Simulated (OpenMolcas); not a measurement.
# SiH (SMILES [SiH]), step by step

Aim: a series of 9 runs (ROHF/cc-pVDZ, CASSCF(5,5)/cc-pVDZ, CASPT2(5,5)/cc-pVDZ, CASPT2[IPEA 0](5,5)/cc-pVDZ, SC-NEVPT2(5,5)/cc-pVDZ, PC-NEVPT2(5,5)/cc-pVDZ, MC-PDFT[tPBE](5,5)/cc-pVDZ, MRCI(5,5)/cc-pVDZ, and more) of SiH. 

The calculation is run with OpenMolcas 26.06.

**Experimental background.**

Silylidyne, SiH: measured properties of the free radical

All values refer to the gas-phase diatomic molecule and, apart from the plasma measurement, describe its ground state. All are taken from reference works.

Electronic spectroscopy gives the rotational constant of the X ²Π state, B_e = 7.500 cm⁻¹ [5]. For ²⁸SiH this constant corresponds to the compiled bond lengths, which are 1.520 Å [2] and 1.521 Å [3].

For the vibration, molecular spectroscopy gives a harmonic wavenumber ω_e of 2045 cm⁻¹ for ²⁸SiH [4], while another compilation has 2041.8 cm⁻¹ [2]. Both are harmonic constants, so they compare directly with a calculated harmonic frequency and not with an anharmonic fundamental.

Laser-induced fluorescence detects the radical in silane or disilane plasmas, where it is excited from X ²Π to A ²Δ at 413 nm [6]. This corresponds to a photon energy of about 3.0 eV.

The compiled dissociation energy D₀ is 3.06 eV [4]. It is counted from the lowest vibrational level, so a well depth calculated without zero-point energy should be larger by roughly 0.13 eV, which far exceeds the last digit quoted.

Compiled thermochemical data give an enthalpy of formation from the elements of 376.6 ± 8.4 kJ/mol at 298 K [1]. That uncertainty, nearly 0.1 eV, limits how closely the value can test a calculated energy.

Sources

[1] a printed reference work, on enthalpies of formation of free radicals
[2] a printed reference work, on ab initio calculations of small molecule properties
[3] a printed reference work, on bond force constants and lengths of diatomic molecules
[4] a printed reference work, on spectroscopic constants of diatomic molecules
[5] a printed reference work, on spectroscopic constants of diatomic molecules
[6] a printed reference work, on laser-induced fluorescence detection of plasma species

This is context; the session makes no direct comparison.

## (1) The molecule

SiH: 2 atoms, total charge 0, spin state doublet. SMILES: `[SiH]`. The Si1–H2 distance was set to 3.033 Å, away from the relaxed value.

## (2) The energy at ROHF/cc-pVDZ (run 1)

Input file step1.inp:

```
&GATEWAY
  BasLib=$CurrDir
  Coord
  2
  bohr
  Si     0.00000000     0.00000000    -2.86584526
  H      0.00000000     0.00000000     2.86588305
  Basis=cc-pVDZ
  Group=NoSym

&SEWARD

&SCF
  UHF
  Spin=2
  PrOrbitals=1 1

&RASSCF
  FileOrb=$Project.UnaOrb
  Spin=2
  Nactel=1 0 0
  Inactive=7
  Ras2=1
  OutOrbitals=Canonical
  OrbListing=Nothing
```

The basis set cc-pVDZ is read from a file made from the Basis Set Exchange's data (not shown).

The run is started by

```bash
$ export MOLCAS_MEM=1860
$ pymolcas step1.inp > step1.log
```

Standard output:

```text
--- Start Module: gateway ---
[...]
--- Stop Module: gateway /rc=_RC_ALL_IS_WELL_ ---
[...]
      Basis functions           23
[...]
--- Start Module: scf ---
[...]
       Convergence after  18 Iterations
[...]
::    Total SCF energy                               -289.3519006149
[...]
      Total spin, S                                     0.8880183449
[...]
--- Stop Module: scf /rc=_RC_ALL_IS_WELL_ ---
--- Start Module: rasscf ---
[...]
      Number of active orbitals                  1
[...]
      Spin quantum number                      0.5
[...]
      Active orbitals                            1
[...]
      Number of CSFs                             1
[...]
      Number of root(s) required                 1
[...]
      Convergence after 11 iterations
[...]
      printout of CI-coefficients larger than  0.05 for root  1
      energy=    -289.283769
      conf/sym  1     Coeff  Weight
             1  u   1.00000 1.00000
      Natural orbitals and occupation numbers for root  1
      sym 1:   1.000000
      ************************************************************************************************************************
      *                                                    Final results                                                     *
[...]
::    RASSCF root number  1 Total energy:   -289.28376894
[...]
      Total electronic charge=   15.000000
      Total            charge=   -0.000000
[...]
      Dipole Moment (debye):
      Origin of the operator (angstrom)=    0.0000    0.0000   -1.4111
                   X= -3.2637E-13               Y=  7.3688E-13               Z= -4.5393E+00           Total=  4.5393E+00
      Quadrupole Moment (debye*angstrom):
[...]
--- Stop Module: rasscf /rc=_RC_ALL_IS_WELL_ ---
[...]
```

It took 3.3 s on 1 thread of Intel Xeon Platinum 8259CL at 2.50GHz (Skylake/Cascade Lake), shared host; peak memory 0.37 GiB.

## (3) The energy at CASSCF(5,5)/cc-pVDZ (run 2)

Input file step2.input:

```
>>> EXPORT MOLCAS_PRINT=2
&GATEWAY
BasLib=$CurrDir
Coord
2
bohr
Si     0.00000000     0.00000000    -2.86584526
H      0.00000000     0.00000000     2.86588305
Basis=cc-pVDZ
Group=NoSym
&SEWARD
&RASSCF
FileOrb=$CurrDir/step1.RasOrb
Spin=2
Nactel=5 0 0
Inactive=5
Ras2=5
OrbListing=Nothing
```

The basis set cc-pVDZ is read from a file made from the Basis Set Exchange's data (not shown).

The run is started by

```bash
$ export MOLCAS_MEM=1860
$ pymolcas step2.input > step2.log
```

Standard output:

```text
--- Start Module: gateway ---
[...]
--- Stop Module: gateway /rc=_RC_ALL_IS_WELL_ ---
--- Start Module: seward ---
[...]
      Basis functions           23
--- Stop Module: seward /rc=_RC_ALL_IS_WELL_ ---
--- Start Module: rasscf ---
[...]
      Number of active orbitals                  5
[...]
      Spin quantum number                      0.5
[...]
      Active orbitals                            5
[...]
      Number of CSFs                            75
[...]
      Number of root(s) required                 1
[...]
      Convergence after 11 iterations
[...]
      printout of CI-coefficients larger than  0.05 for root  1
      energy=    -289.369367
      conf/sym  11111     Coeff  Weight
             1  22u00  -0.83415 0.69581
             7  2ud0u  -0.25665 0.06587
            17  2uu0d  -0.14481 0.02097
            33  20u02  -0.44045 0.19400
            34  udu20  -0.05537 0.00307
            38  02u20  -0.11357 0.01290
[...]
      Natural orbitals and occupation numbers for root  1
      sym 1:   1.958019   1.510745   1.000000   0.045040   0.486195
      ************************************************************************************************************************
      *                                                    Final results                                                     *
[...]
::    RASSCF root number  1 Total energy:   -289.36936651
[...]
      Total electronic charge=   15.000000
      Total            charge=   -0.000000
[...]
      Dipole Moment (debye):
      Origin of the operator (angstrom)=    0.0000    0.0000   -1.4111
                   X=  5.6534E-14               Y=  3.1290E-13               Z= -8.2802E-01           Total=  8.2802E-01
      Quadrupole Moment (debye*angstrom):
[...]
--- Stop Module: rasscf /rc=_RC_ALL_IS_WELL_ ---
[...]
```

Run time: 2.4 s. Hardware: 1 thread of Intel Xeon Platinum 8259CL at 2.50GHz (Skylake/Cascade Lake), shared host; peak memory 0.37 GiB.

Runs 3 to 7 aren't shown in full; the table further down has their settings and results.

## (4) A single-point energy at MRCI(5,5)/cc-pVDZ (run 8)

Input file step8.input:

```
&GATEWAY
BASLIB=$CurrDir
COORD
2
bohr
Si     0.00000000     0.00000000    -2.86584526
H      0.00000000     0.00000000     2.86588305
BASIS=cc-pVDZ
GROUP=NoSym
&SEWARD
&RASSCF
FILEORB=$CurrDir/step2.RasOrb
SPIN=2
NACTEL=5 0 0
INACTIVE=5
RAS2=5
ORBLISTING=Nothing
&MOTRA
LUMORB
FROZEN=5
&GUGA
ELECTRONS=5
SPIN=2
INACTIVE=0
ACTIVE=5
CIALL=1
&MRCI
SDCI
```

The basis set cc-pVDZ is read from a file made from the Basis Set Exchange's data (not shown).

The run is started by

```bash
$ export MOLCAS_MEM=1860
$ pymolcas step8.input > step8.log
```

Standard output:

```text
--- Start Module: gateway ---
[...]
      Basis functions           23
[...]
      Number of active orbitals                  5
[...]
      Spin quantum number                      0.5
[...]
      Active orbitals                            5
[...]
      Number of CSFs                            75
[...]
      Number of root(s) required                 1
[...]
      Convergence after  4 iterations
[...]
      printout of CI-coefficients larger than  0.05 for root  1
      energy=    -289.369367
      conf/sym  11111     Coeff  Weight
             1  22u00  -0.83415 0.69581
             7  2ud0u  -0.25665 0.06587
            17  2uu0d  -0.14481 0.02097
            33  20u02  -0.44045 0.19400
            34  udu20  -0.05537 0.00307
            38  02u20  -0.11357 0.01290
[...]
      Natural orbitals and occupation numbers for root  1
      sym 1:   1.958019   1.510743   1.000000   0.045040   0.486198
      ************************************************************************************************************************
      *                                                    Final results                                                     *
[...]
::    RASSCF root number  1 Total energy:   -289.36936651
[...]
      Dipole Moment (debye):
      Origin of the operator (angstrom)=    0.0000    0.0000   -1.4111
                   X=  1.4305E-13               Y=  2.1035E-13               Z= -8.2800E-01           Total=  8.2800E-01
      Quadrupole Moment (debye*angstrom):
[...]
       (But an ACPF correction will be computed)
       USE THE DEFAULT ACPF G-VALUE GFAC=  0.40000000000000002
[...]
                      CI ENERGY:  -289.42448628
[...]
                ACPF CORRECTION:    -0.00169864
[...]
     ACPF CORRECTION:     -0.00169864
[...]
  CI State   1     Total energy:   -289.42448628     QDav:     -0.00289046     QACPF:     -0.00169864
[...]
```

It took 2.5 s on 1 thread of Intel Xeon Platinum 8259CL at 2.50GHz (Skylake/Cascade Lake), shared host; peak memory 0.37 GiB.

## (5) A single-point energy at MRACPF(5,5)/cc-pVDZ (run 9)

Input file step9.inp:

```
&GATEWAY
 BasLib = $CurrDir
 Coord
 2
 bohr
 Si     0.00000000     0.00000000    -2.86584526
 H      0.00000000     0.00000000     2.86588305
 Basis = cc-pVDZ
 Group = NoSym

&SEWARD

&RASSCF
 FileOrb = $CurrDir/step2.RasOrb
 Spin = 2
 Nactel = 5 0 0
 Inactive = 5
 Ras2 = 5
 OrbListing = Nothing

&MOTRA
 LumOrb
 Frozen = 5

&GUGA
 Electrons = 5
 Spin = 2
 Inactive = 0
 Active = 5
 CIAll = 1

&MRCI
 ACPF
```

The basis set cc-pVDZ is read from a file made from the Basis Set Exchange's data (not shown).

The run is started by

```bash
$ export MOLCAS_MEM=1860
$ pymolcas step9.inp > step9.log
```

Standard output:

```text
[...]
      Basis functions           23
[...]
      Number of active orbitals                  5
[...]
      Spin quantum number                      0.5
[...]
      Active orbitals                            5
[...]
      Number of CSFs                            75
[...]
      Number of root(s) required                 1
[...]
      Convergence after  4 iterations
[...]
      printout of CI-coefficients larger than  0.05 for root  1
      energy=    -289.369367
      conf/sym  11111     Coeff  Weight
             1  22u00  -0.83415 0.69581
             7  2ud0u  -0.25665 0.06587
            17  2uu0d  -0.14481 0.02097
            33  20u02  -0.44045 0.19400
            34  udu20  -0.05537 0.00307
            38  02u20  -0.11357 0.01290
[...]
      Natural orbitals and occupation numbers for root  1
      sym 1:   1.958019   1.510743   1.000000   0.045040   0.486198
      ************************************************************************************************************************
      *                                                    Final results                                                     *
[...]
::    RASSCF root number  1 Total energy:   -289.36936651
[...]
      Dipole Moment (debye):
      Origin of the operator (angstrom)=    0.0000    0.0000   -1.4111
                   X=  1.4305E-13               Y=  2.1035E-13               Z= -8.2800E-01           Total=  8.2800E-01
      Quadrupole Moment (debye*angstrom):
[...]
--- Start Module: guga ---
[...]
       USE THE DEFAULT ACPF G-VALUE GFAC=  0.40000000000000002
[...]
    MR ACPF CALCULATION.
[...]
            REFERENCE CI ENERGY:  -289.36936651
[...]
        ACPF CORRELATION ENERGY:    -0.05687632
                    ACPF ENERGY:  -289.42624283
[...]
      Total electronic charge=   15.000000
      Total            charge=    0.000000
[...]
  ACPF State   1     Total energy:   -289.42624283
[...]
```

Wall time 2.6 s (1 thread of Intel Xeon Platinum 8259CL at 2.50GHz (Skylake/Cascade Lake), shared host); peak memory 0.37 GiB.

## (6) Overview of the runs

| run | level | active rule | inactive | energy (Eh) | dipole moment (D) of the reference | wall time |
| --- | --- | --- | --- | --- | --- | --- |
| 1 | ROHF/cc-pVDZ | – | – | -289.283769 | 4.54 | 3.3 s |
| 2 | CASSCF(5,5)/cc-pVDZ | full valence | 5 | -289.369367 | 0.83 | 2.4 s |
| 3 | CASPT2(5,5)/cc-pVDZ | full valence | 5 | -289.409237 | 0.83 | 2.2 s |
| 4 | CASPT2[IPEA 0](5,5)/cc-pVDZ | full valence | 5 | -289.415213 | 0.83 | 2.3 s |
| 5 | SC-NEVPT2(5,5)/cc-pVDZ | full valence | 5 | -289.409758 | 0.83 | 2.5 s |
| 6 | PC-NEVPT2(5,5)/cc-pVDZ | full valence | 5 | -289.410109 | 0.83 | 2.3 s |
| 7 | MC-PDFT[tPBE](5,5)/cc-pVDZ | full valence | 5 | -289.724983 | 0.83 | 2.5 s |
| 8 | MRCI(5,5)/cc-pVDZ | full valence | 5 | -289.424486 | 0.83 | 2.5 s |
| 9 | MRACPF(5,5)/cc-pVDZ | full valence | 5 | -289.426243 | 0.83 | 2.6 s |

## (7) What came out

```
                                                  quantity          value
                  run 9, MRACPF(5,5)/cc-pVDZ: total energy  -289.42624 Eh
run 9, MRACPF(5,5)/cc-pVDZ: dipole moment (CASSCF density)         0.83 D
```

What this shows: Below the ROHF energy at the same shape and in the same basis (cc-pVDZ): CASSCF(5,5) -85.6 mEh; CASPT2(5,5) -125.5 mEh; CASPT2[IPEA 0](5,5) -131.4 mEh; SC-NEVPT2(5,5) -126.0 mEh; PC-NEVPT2(5,5) -126.3 mEh; MRCI(5,5) -140.7 mEh. Active-space methods hold only the correlation inside their space unless a perturbation or CI step follows. All runs together took 23 s, the longest 3.3 s.
